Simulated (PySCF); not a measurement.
# SiF2 (SMILES F[Si]F): levels of theory compared

Aim: a comparison of 6 runs (B3LYP/def2-TZVP, BLYP/def2-TZVP, M06-L/def2-TZVP, TPSS/def2-TZVP, r2SCAN/def2-TZVP, revPBE/def2-TZVP) of SiF2. 

The results are computed with PySCF 2.14.0.

3 further runs of the same task are left out: 3 set aside as unsound or not needed. Runs told in other sessions of the task aren't counted.

**What is known from experiment.**

The species is the free difluorosilylene molecule, with a singlet ground state, X ¹A₁. All values are taken from reference works.

Geometry offers the most direct comparison. Microwave spectroscopy gives an equilibrium Si–F distance of 1.590 Å and an equilibrium F–Si–F angle of 100.8° [5], which correspond to the minimum of a calculated potential surface. The effective r₀ angle is 101.0° [4]. The rotational constants A₀ = 1.021, B₀ = 0.294 and C₀ = 0.228 cm⁻¹ [4] belong to the ground vibrational level, so constants computed from a static geometry differ from them by vibrational averaging.

For the gas, the symmetric stretch is given as 853 cm⁻¹ and the bend as 344 cm⁻¹ [3]. A second compilation puts the bend at 345 cm⁻¹, listed with matrix data but possibly from gas-phase work, and the symmetric and antisymmetric stretches of the matrix-isolated molecule at 851.5 and 864.6 cm⁻¹ [2]. These are observed fundamentals. Harmonic frequencies should lie above them, by roughly 10 cm⁻¹ for the stretches and less for the bend. The matrix values also contain a shift due to the host, which a calculation on the free molecule leaves out.

The electric dipole moment of the singlet is 1.23 ± 0.02 D [1].

Two excited states have r₀ structures from electronic spectroscopy. The triplet ³B₁ has a bond length of 1.586 Å and an angle of 113.1°, and the singlet ¹B₁ has 1.601 Å and 115.9° [3]. The origin T₀₀ of the triplet lies 26319.478 cm⁻¹ above the ground state [3]. It connects the lowest vibrational levels of the two states, so its counterpart is the adiabatic energy difference corrected for the change in zero-point energy, not the vertical excitation energy. The singlet A ¹B₁ is excited from the ground state at 225 nm in laser-induced fluorescence on fluorine-containing plasmas [6]. That wavelength marks a vibronic transition and is likewise no measure of the vertical energy.

The enthalpy of formation is much less settled. The values for the gas are −638 ± 6 kJ/mol at 298 K [9], −619 ± 17 kJ/mol from tensimetric work [7], −587.85 kJ/mol [8] and −582 kJ/mol from transpiration measurements [7]. The first two agree within their uncertainties. The last two are older values and carry less weight. With 56 kJ/mol between the extremes, the set can expose a gross error in a computed enthalpy but cannot rank good methods.

The first ionisation energy of 11.29 ± 0.1 eV, from retarding-potential-difference electron impact [10], is an old threshold. Later values are lower, near 10.8 eV, and it is a poor target for calculation.

Sources

[1] a printed reference work, on gas-phase electric dipole moments of inorganic molecules
[2] a printed reference work, on vibrational frequencies of triatomic metal halides
[3] a printed reference work, on spectroscopy of triatomic heavy carbene analogs
[4] a printed reference work, on rotational constants and geometry of small molecules
[5] a printed reference work, on gas-phase molecular structures of inorganic molecules
[6] a printed reference work, on laser-induced fluorescence detection of plasma species
[7] a printed reference work, on structures and heats of formation of silylenes
[8] a printed reference work, on thermochemical and exergy tables of inorganic chemicals
[9] a printed reference work, on enthalpies of formation of free radicals
[10] a printed reference work, on ionization and appearance potentials of silicon compounds

This is context; the session makes no direct comparison.

### 1 The structure to begin with

The species is SiF2 (3 atoms), meant as a singlet with charge 0. As SMILES, `F[Si]F`. The shape is that of a PBE0-D4/def2-TZVP optimisation.

Bond lengths: F1–Si2 1.602 Å, Si2–F3 1.602 Å. Angles: F1–Si2–F3 100.6°.

### 2 The energy at B3LYP/def2-TZVP (run 1)

job.py

```python
from pyscf import gto, dft

mol = gto.M(
    atom='''
F        0.166300       1.246800       0.229400
Si      -0.594900      -0.046400      -0.330100
F        0.428600      -1.200400       0.100700
''',
    max_memory=1860,
    verbose=3,
    spin=0,
    basis='def2-tzvp',
)

mf = dft.RKS(mol, xc='b3lyp')
mf.grids.level = 5
mf.conv_tol = 1e-10
mf.kernel()
if not mf.converged:
    mf = mf.newton().run(mf.mo_coeff, mf.mo_occ)

e_final = mf.e_tot
print(f'total energy: {e_final:.8f} hartree')
```

Started as:

```bash
$ OMP_NUM_THREADS=1 python job.py
```

Log:

```text
converged SCF energy = -489.397048564908
total energy: -489.39704856 hartree
```

Wall time 9.9 s (1 thread of Arm Neoverse V1, shared host); peak memory 0.48 GiB.

### 3 The energy at BLYP/def2-TZVP (run 2)

job.py

```python
from pyscf import gto, dft

molecule = gto.M(
    atom=[
    ('F', (0.166300, 1.246800, 0.229400)),
    ('Si', (-0.594900, -0.046400, -0.330100)),
    ('F', (0.428600, -1.200400, 0.100700)),
],
    basis='def2-tzvp',
    verbose=4,
    charge=0,
    max_memory=1860,
)

mf = dft.RKS(molecule)
mf.xc = 'blyp'
mf.grids.level = 5
mf.conv_tol = 1e-10
mf.kernel()
if not mf.converged:
    mf = mf.newton().run(mf.mo_coeff, mf.mo_occ)

e_tot = mf.e_tot
print('E(%s) = %.9f' % ('BLYP', e_tot))
```

Started as:

```bash
$ OMP_NUM_THREADS=1 python job.py
```

Log:

```text
PySCF version 2.14.0

[INPUT] num. atoms = 3
[INPUT] num. electrons = 32
[INPUT] charge = 0
[INPUT] spin (= nelec alpha-beta = 2S) = 0
[INPUT] symmetry False subgroup None
[INPUT] Mole.unit = angstrom
[INPUT] Symbol           X                Y                Z      unit          X                Y                Z       unit  Magmom
[INPUT]  1 F      0.166300000000   1.246800000000   0.229400000000 AA    0.314261454515   2.356110532108   0.433503172975 Bohr   0.0
[INPUT]  2 Si    -0.594900000000  -0.046400000000  -0.330100000000 AA   -1.124198071504  -0.087683292180  -0.623798593719 Bohr   0.0
[INPUT]  3 F      0.428600000000  -1.200400000000   0.100700000000 AA    0.809936616989  -2.268427239928   0.190295420744 Bohr   0.0

[... 62 lines left out ...]
converged SCF energy = -489.372046424949
E(BLYP) = -489.372046425
```

It took 11 s on 1 thread of Arm Neoverse V1, shared host; peak memory 0.48 GiB.

Runs 3 to 5 aren't shown in full; the table further down has their settings and results.

### 4 A single-point energy at revPBE/def2-TZVP (run 6)

job.py

```python
from pyscf import gto, dft

molecule = gto.M(
    atom=[
    ('F', (0.166300, 1.246800, 0.229400)),
    ('Si', (-0.594900, -0.046400, -0.330100)),
    ('F', (0.428600, -1.200400, 0.100700)),
],
    max_memory=1860,
    spin=0,
    verbose=3,
    basis='def2-tzvp',
)

ks = dft.RKS(molecule)
ks.xc = 'revpbe'
ks.grids.level = 5
ks.conv_tol = 1e-10
ks.kernel()
if not ks.converged:
    ks = ks.newton().run(ks.mo_coeff, ks.mo_occ)

e_tot = ks.e_tot
print('E(%s) = %.9f' % ('REVPBE', e_tot))
```

Started as:

```bash
$ OMP_NUM_THREADS=1 python job.py
```

Log:

```text
converged SCF energy = -489.242868801976
E(REVPBE) = -489.242868802
```

Wall time 13 s (1 thread of Arm Neoverse V1, shared host); peak memory 0.48 GiB.

### 5 All runs side by side

```
run             level  energy (Eh)  dipole moment (D)  HOMO energy (eV)  LUMO energy (eV)  wall time
  1   B3LYP/def2-TZVP  -489.397049               1.16             -8.12             -2.34      9.9 s
  2    BLYP/def2-TZVP  -489.372046               1.08             -6.98             -2.83       11 s
  3   M06-L/def2-TZVP  -489.328055               1.01             -7.23             -2.72       21 s
  4    TPSS/def2-TZVP  -489.402353               0.93             -7.19             -2.91       31 s
  5  r2SCAN/def2-TZVP  -489.263433               0.95             -7.31             -2.87       22 s
  6  revPBE/def2-TZVP  -489.242869               0.94             -7.02             -2.89       13 s
```

### 6 Summary of results

```
            quantity          value
 run 6: total energy  -489.24287 Eh
run 6: dipole moment         0.94 D
  run 6: HOMO energy       -7.02 eV
  run 6: LUMO energy       -2.89 eV
run 6: HOMO–LUMO gap        4.13 eV
```

**Reading.** The dipole moment (its size) runs from 0.93 D (TPSS/def2-TZVP) to 1.16 D (B3LYP/def2-TZVP). The HOMO–LUMO gap runs from 4.13 eV (revPBE/def2-TZVP) to 5.78 eV (B3LYP/def2-TZVP). Totals of different functionals can't be ranked against each other. All runs together took 1.8 min, the longest 31 s.
